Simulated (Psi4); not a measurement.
# NaF (SMILES [F][Na]) at MP2/cc-pVTZ

What is the vertical singlet–triplet gap of NaF at MP2/cc-pVTZ? 

The calculation is run with Psi4 1.11.

**What is known from experiment.**

All values here are compiled ones from reference works and refer to the gas-phase monomer, not to the rock-salt crystal, where the Na–F distance is much longer, nor to the dimer Na₂F₂, which is also present in the vapour. They serve as general benchmarks rather than fine tests.

Structural measurements give the equilibrium Na–F distance, listed as 192.6 pm [2] and as 1.93 Å [1]; the second agrees with the first after rounding.

Vibrational spectroscopy gives a harmonic stretching wavenumber of 536 cm⁻¹ for the gas-phase molecule [7]. Another compilation has 536.1 cm⁻¹ and calls it the fundamental [2], but this too is most probably the harmonic constant. The distinction matters for a calculation, because anharmonicity places the fundamental of NaF below its harmonic wavenumber by roughly 7 cm⁻¹, far more than the last digit quoted.

Electrical measurements give the dipole moment, which is large, as expected for a strongly ionic molecule. The compiled magnitudes are 8.12 D [1] and 8.16 D [6], with a further entry of 27.22 × 10⁻³⁰ C m [2], which is equivalent to the higher of the two. The difference of 0.04 D, or about half a per cent, is probably not scatter: the lower value appears to refer to the equilibrium distance and the higher to the vibrational ground state.

Thermochemical data give the enthalpy of formation of the gas from the elements as −69.2 kcal/mol at 298.15 K [8]; this is an old compiled value. For the energy needed to break the bond, the tabulated figures are 113.9 kcal/mol [4], 114.5 kcal/mol [5] and 115 kcal/mol [3]. These three span 1.1 kcal/mol, or about one per cent of the bond energy.

Sources

[1] a printed reference work, on thermodynamic properties and molecular dipole moments tables
[2] a printed reference work, on ionic bonding in gas-phase alkali halide molecules
[3] a printed reference work, on lone pairs, electronegativity and diatomic bond energies
[4] a printed reference work, on bonding in heteronuclear diatomic molecules
[5] a printed reference work, on polar covalence and bond energies of gaseous halides
[6] a printed reference work, on bond lengths and dipole moments of small molecules
[7] a printed reference work, on vibrational frequencies versus valence and coordination number
[8] a printed reference work, on thermodynamic tables of gaseous halides and elements

The runs below aren't set against these values.

### 1 The structure to begin with

NaF: 2 atoms, total charge 0, spin state singlet. As SMILES, `[F][Na]`. The shape is that of a PBE0-D4/def2-TZVP optimisation.

Bond lengths: F1–Na2 1.922 Å.

### 2 A single-point energy at MP2/cc-pVTZ

Contents of calc.py:

```python
import psi4

psi4.set_memory(1600000000)
psi4.set_num_threads(1)
psi4.core.set_output_file('psi4.out', False)

m = psi4.geometry("""
F     -1.51952878     0.45372324    -0.79822032
Na     1.57527570    -0.56748476     0.80596819
units au
symmetry c1
""")

options = {'puream': True, 'e_convergence': 1e-09, 'd_convergence': 1e-08, 'scf_type': 'pk', 'num_frozen_docc': 2, 'mp2_type': 'conv'}
psi4.set_options(options)

e_tot, wfn = psi4.energy("mp2/cc-pVTZ", molecule=m, return_wfn=True)
print(f'total energy {e_tot:.8f} hartree = {e_tot * 27.211386:.5f} eV')
```

Run with:

```console
python calc.py
```

psi4.out:

```text
=> Loading Basis Set <=

    Name: CC-PVTZ
    Role: ORBITAL
    Keyword: BASIS

         ---------------------------------------------------------
                                   SCF
                              RHF Reference
                        1 Threads,   1525 MiB Core
         ---------------------------------------------------------

  ==> Geometry <==

    Molecular point group: c1
    Full point group: C_inf_v

    Geometry (in Bohr), charge = 0, multiplicity = 1:

       Center              X                  Y                   Z               Mass
    ------------   -----------------  -----------------  -----------------  -----------------
         F           -0.000000000000     0.000000000000    -1.988829476973    18.998403162730
         NA           0.000000000000    -0.000000000000     1.643539078709    22.989769282000

  Running in c1 symmetry.

  Rotational constants: A = ************  B =      0.43862  C =      0.43862 [cm^-1]
  Rotational constants: A = ************  B =  13149.53449  C =  13149.53449 [MHz]
  Nuclear repulsion =   27.254943567093321

  Charge       = 0
  Multiplicity = 1
  Electrons    = 20
  Nalpha       = 10
  Nbeta        = 10

  ==> Algorithm <==

  SCF Algorithm Type is PK.
  DIIS enabled.
  MOM disabled.
  Fractional occupation disabled.
  Guess Type is SAD.
  Energy threshold   = 1.00e-09
  Density threshold  = 1.00e-08
  Integral threshold = 1.00e-12

  ==> Primary Basis <==

  Basis Set: CC-PVTZ
    Blend: CC-PVTZ
    Number of shells: 22
    Number of basis functions: 64
    Number of Cartesian functions: 74
    Spherical Harmonics?: true
    Max angular momentum: 3

  ==> Integral Setup <==

  Using in-core PK algorithm.
   Calculation information:
      Number of atoms:                   2
      Number of AO shells:              22
      Number of primitives:            101
      Number of atomic orbitals:        74
      Number of basis functions:        64

      Integral cutoff                 1.00e-12
      Number of threads:                 1

  Performing in-core PK
  Using 4328480 doubles for integral storage.
  We computed 32122 shell quartets total.
  Whereas there are 32131 unique shell quartets.

  ==> DiskJK: Disk-Based J/K Matrices <==

    J tasked:                  Yes
    K tasked:                  Yes
    wK tasked:                  No
    Memory [MiB]:             1144
    Schwarz Cutoff:          1E-12

  Minimum eigenvalue in the overlap matrix is 1.1732347062E-03.
  Reciprocal condition number of the overlap matrix is 3.4081947107E-04.
    Using symmetric orthogonalization.

  ==> Pre-Iterations <==

  SCF Guess: Superposition of Atomic Densities via on-the-fly atomic UHF (no occupation information).

   -------------------------
    Irrep   Nso     Nmo
   -------------------------
     A         64      64
   -------------------------
    Total      64      64
   -------------------------

  ==> Iterations <==

                        Total Energy        Delta E     RMS |[F,P]|

   @RHF iter SAD:  -260.62546599294672   -2.60625e+02   0.00000e+00
   @RHF iter   1:  -261.26333077558496   -6.37865e-01   8.40593e-03 DIIS/ADIIS
   @RHF iter   2:  -261.31224003288793   -4.89093e-02   7.22543e-03 DIIS/ADIIS
   @RHF iter   3:  -261.36725417971769   -5.50141e-02   1.96071e-04 DIIS/ADIIS
   @RHF iter   4:  -261.36732861048910   -7.44308e-05   5.80192e-05 DIIS
   @RHF iter   5:  -261.36733510413040   -6.49364e-06   8.08476e-06 DIIS
   @RHF iter   6:  -261.36733547867931   -3.74549e-07   1.48810e-06 DIIS
   @RHF iter   7:  -261.36733549500002   -1.63207e-08   3.11570e-07 DIIS
   @RHF iter   8:  -261.36733549559835   -5.98334e-10   3.88789e-08 DIIS
   @RHF iter   9:  -261.36733549560427   -5.91172e-12   6.48788e-09 DIIS
  Energy and wave function converged.

  ==> Post-Iterations <==

    Orbital Energies [Eh]
    ---------------------

    Doubly Occupied:

       1A    -40.465463     2A    -26.062440     3A     -2.788750
       4A     -1.513822     5A     -1.512293     6A     -1.512293
       7A     -1.319093     8A     -0.436274     9A     -0.424056
      10A     -0.424056

    Virtual:

      11A     -0.011713    12A      0.025269    13A      0.025269
      14A      0.045215    15A      0.092119    16A      0.092119
      17A      0.105057    18A      0.145917    19A      0.169698
      20A      0.169698    21A      0.212317    22A      0.212317
      23A      0.240767    24A      0.321892    25A      0.321892
      26A      0.385280    27A      0.512091    28A      0.512091
      29A      0.514868    30A      0.514868    31A      0.515815
      32A      0.515815    33A      0.531432    34A      0.558484
      35A      0.558484    36A      0.651999    37A      0.651999
      38A      0.743924    39A      1.267808    40A      1.352723
      41A      1.352723    42A      1.751989    43A      2.309202
      44A      2.493987    45A      2.493987    46A      2.553474
      47A      2.586104    48A      2.586104    49A      5.456194
      50A      5.462208    51A      5.462208    52A      7.597812
      53A      7.597997    54A      7.597997    55A      7.603107
      56A      7.603107    57A      7.606299    58A      7.606299
      59A      9.099292    60A      9.100634    61A      9.100634
      62A      9.163032    63A      9.163032    64A     11.867554

    Final Occupation by Irrep:
              A
    DOCC [    10 ]
    NA   [    10 ]
    NB   [    10 ]

  @RHF Final Energy:  -261.36733549560427

   => Energetics <=

    Nuclear Repulsion Energy =             27.2549435670933207
    One-Electron Energy =                -424.3274728548535677
    Two-Electron Energy =                 135.7051937921559954
    Total Energy =                       -261.3673354956042658

Computation Completed

Properties will be evaluated at   0.000000,   0.000000,   0.000000 [a0]

Properties computed using the SCF density matrix

 Multipole Moments:

 ------------------------------------------------------------------------------------
     Multipole            Electronic (a.u.)      Nuclear  (a.u.)        Total (a.u.)
 ------------------------------------------------------------------------------------

 L = 1.  Multiply by 2.5417464519 to convert [e a0] to [Debye]
 Dipole X            :         -0.0000000            0.0000000           -0.0000000
 Dipole Y            :         -0.0000000           -0.0000000           -0.0000000
 Dipole Z            :          3.1147995            0.1794646            3.2942640
 Magnitude           :                                                    3.2942640

 ------------------------------------------------------------------------------------

	total time  =          5 seconds =       0.08 minutes
 MINTS: Wrapper to libmints.

   Calculation information:
      Number of threads:                 1
      Number of atoms:                   2
      Number of AO shells:              22
      Number of SO shells:              22
      Number of primitives:            101
      Number of atomic orbitals:        74
      Number of basis functions:        64

      Number of irreps:                  1
      Integral cutoff                 1.00e-12
      Number of functions per irrep: [  64 ]

 OEINTS: Overlap, kinetic, potential, dipole, and quadrupole integrals
         stored in file 35.

      Computing two-electron integrals...done
      Computed 436370 non-zero two-electron integrals.
        Stored in file 33.

  Module OCC Options:
  ----------------------------------------------------------------------------
  ACTIVE                        => (empty)
  BASIS_RELATIVISTIC            => (empty)
  BENCH                         => (empty)
  CACHELEVEL                    => (empty)
  CCL_ENERGY                    => (empty)
  CC_MAXITER                    => (empty)
  CC_TYPE                       => (empty)
  CEPA_OS_SCALE                 => (empty)
  CEPA_SOS_SCALE                => (empty)
  CEPA_SS_SCALE                 => (empty)
  CEPA_TYPE                     => (empty)
  CI_TYPE                       => (empty)
  CUBEPROP_BASIS_FUNCTIONS      => (empty)
  CUBEPROP_FILEPATH             => (empty)
  CUBEPROP_ISOCONTOUR_THRESHOLD => (empty)
  CUBEPROP_ORBITALS             => (empty)
  CUBEPROP_TASKS                => (empty)
  CUBIC_BASIS_TOLERANCE         => (empty)
  CUBIC_BLOCK_MAX_POINTS        => (empty)
  CUBIC_GRID_OVERAGE            => (empty)
  CUBIC_GRID_SPACING            => (empty)
  CUTOFF                        => (empty)
  DDX                           => (empty)
  DEBUG                         => (empty)
  DERTYPE                       => (empty)
  DF_BASIS_CC                   => (empty)
  DIE_IF_NOT_CONVERGED          => (empty)
  DIIS_MAX_VECS                 => (empty)
  DIIS_MIN_VECS                 => (empty)
  DKH_ORDER                     => (empty)
  DOCC                          => (empty)
  DO_DIIS                       => (empty)
  DO_LEVEL_SHIFT                => (empty)
  DO_SCS                        => (empty)
  DO_SOS                        => (empty)
  E3_SCALE                      => (empty)
  EA_POLES                      => (empty)
  EKT_EA                        => (empty)
  EKT_IP                        => (empty)
  EP_EA_POLES                   => (empty)
  EP_IP_POLES                   => (empty)
  EP_MAXITER                    => (empty)
  EXTERNAL_POTENTIAL_SYMMETRY   => (empty)
  E_CONVERGENCE                 => 1e-09           !
  FREEZE_CORE                   => (empty)
  FREEZE_CORE_POLICY            => (empty)
  FROZEN_DOCC                   => (empty)
  FROZEN_UOCC                   => (empty)
  INTEGRAL_PACKAGE              => (empty)
  IP_POLES                      => (empty)
  LEVEL_SHIFT                   => (empty)
  LITERAL_CFOUR                 => (empty)
  LS_THC_BASIS_TOLERANCE        => (empty)
  LS_THC_DF                     => (empty)
  LS_THC_PRUNING_SCHEME         => (empty)
  LS_THC_RADIAL_POINTS          => (empty)
  LS_THC_SPHERICAL_POINTS       => (empty)
  LS_THC_S_EPSILON              => (empty)
  LS_THC_WEIGHTS_TOLERANCE      => (empty)
  MAT_NUM_COLUMN_PRINT          => (empty)
  MAX_MOGRAD_CONVERGENCE        => (empty)
  MAX_RADIAL_MOMENT             => (empty)
  MBIS_D_CONVERGENCE            => (empty)
  MBIS_MAXITER                  => (empty)
  MBIS_PRUNING_SCHEME           => (empty)
  MBIS_RADIAL_POINTS            => (empty)
  MBIS_SPHERICAL_POINTS         => (empty)
  MOGRAD_DAMPING                => (empty)
  MOLDEN_WITH_VIRTUAL           => (empty)
  MO_MAXITER                    => (empty)
  MO_READ                       => (empty)
  MO_STEP_MAX                   => (empty)
  MO_WRITE                      => (empty)
  MP2_OS_SCALE                  => (empty)
  MP2_SOS_SCALE                 => (empty)
  MP2_SOS_SCALE2                => (empty)
  MP2_SS_SCALE                  => (empty)
  MP2_TYPE                      => CONV            !
  MP_TYPE                       => (empty)
  NAT_ORBS                      => (empty)
  NUM_FROZEN_DOCC               => 2               !
  NUM_FROZEN_UOCC               => (empty)
  NUM_GPUS                      => (empty)
  OCC_ORBS_PRINT                => (empty)
  OEPROP                        => (empty)
  OPT_METHOD                    => (empty)
  ORBITAL_OPTIMIZER_PACKAGE     => (empty)
  ORB_OPT                       => FALSE           !
  ORB_RESP_SOLVER               => (empty)
  ORTH_TYPE                     => (empty)
  OS_SCALE                      => (empty)
  PARENT_SYMMETRY               => (empty)
  PCG_BETA_TYPE                 => (empty)
  PCG_CONVERGENCE               => (empty)
  PCG_MAXITER                   => (empty)
  PCM                           => (empty)
  PE                            => (empty)
  PRINT                         => (empty)
  PRINT_NOONS                   => (empty)
  PROPERTIES                    => (empty)
  PROPERTIES_ORIGIN             => (empty)
  PUREAM                        => TRUE            !
  QC_MODULE                     => (empty)
  RAS1                          => (empty)
  RAS2                          => (empty)
  RAS3                          => (empty)
  RAS4                          => (empty)
  RELATIVISTIC                  => (empty)
  RELAXED                       => (empty)
  REMP_A                        => (empty)
  RESTRICTED_DOCC               => (empty)
  RESTRICTED_UOCC               => (empty)
  RMS_MOGRAD_CONVERGENCE        => (empty)
  R_CONVERGENCE                 => (empty)
  SCF_TYPE                      => PK              !
  SCREENING                     => (empty)
  SCS_TYPE                      => (empty)
  SOCC                          => (empty)
  SOS_TYPE                      => (empty)
  SPIN_SCALE_TYPE               => NONE            !
  SS_SCALE                      => (empty)
  SYMMETRIZE                    => (empty)
  TPDM_ABCD_TYPE                => (empty)
  WFN                           => (empty)
  WFN_TYPE                      => OMP2            !
  WRITER_FILE_LABEL             => (empty)
  ZORA_BASIS_TOLERANCE          => (empty)
  ZORA_NR_DEBUG                 => (empty)
  ZORA_PRUNING_SCHEME           => (empty)
  ZORA_RADIAL_POINTS            => (empty)
  ZORA_SPHERICAL_POINTS         => (empty)

 ==============================================================================
 ==============================================================================
 ==============================================================================

                             MP2

 ==============================================================================
 ==============================================================================
 ==============================================================================

	MO spaces per irreps...

	IRREP   FC    OCC   VIR  FV
	==============================
	   A     2     8    54    0
	==============================

	Memory is   1600 MB
	Cost of iabc is      8 MB
	Cost of abcd is     64 MB
	Switching to the incore algorithm for iabc..
	Switching to the incore algorithm for abcd..

	Computing MP2 energy using SCF MOs (Canonical MP2)...
	==============================================================================
	Nuclear Repulsion Energy (a.u.)    :    27.25494356709332
	SCF Energy (a.u.)                  :  -261.36733549560427
	REF Energy (a.u.)                  :  -261.36733549560427
	Alpha-Alpha Contribution (a.u.)    :    -0.03810296299036
	Alpha-Beta Contribution (a.u.)     :    -0.21310101897378
	Beta-Beta Contribution (a.u.)      :    -0.03810296299036
	Scaled_SS Correlation Energy (a.u.):    -0.02540197532691
	Scaled_OS Correlation Energy (a.u.):    -0.25572122276853
	SCS-MP2 Total Energy (a.u.)        :  -261.64845869369969
	SOS-MP2 Total Energy (a.u.)        :  -261.62305671837282
	SCSN-MP2 Total Energy (a.u.)       :  -261.50145792533033
	SCS-MP2-VDW Total Energy (a.u.)    :  -261.67820776288107
	SOS-PI-MP2 Total Energy (a.u.)     :  -261.66567692216756
	MP2 Correlation Energy (a.u.)      :    -0.28930694495450
	MP2 Total Energy (a.u.)            :  -261.65664244055876
	==============================================================================

	total time  =          0 seconds =       0.00 minutes
```

On the terminal:

```text
total energy -261.65664244 hartree = -7120.03990 eV
```

It took 9.6 s on 1 thread of Intel Xeon at 2.80GHz (Skylake/Cascade Lake), shared host; peak memory 0.72 GiB.

(Part 1 of 2 ends here.)
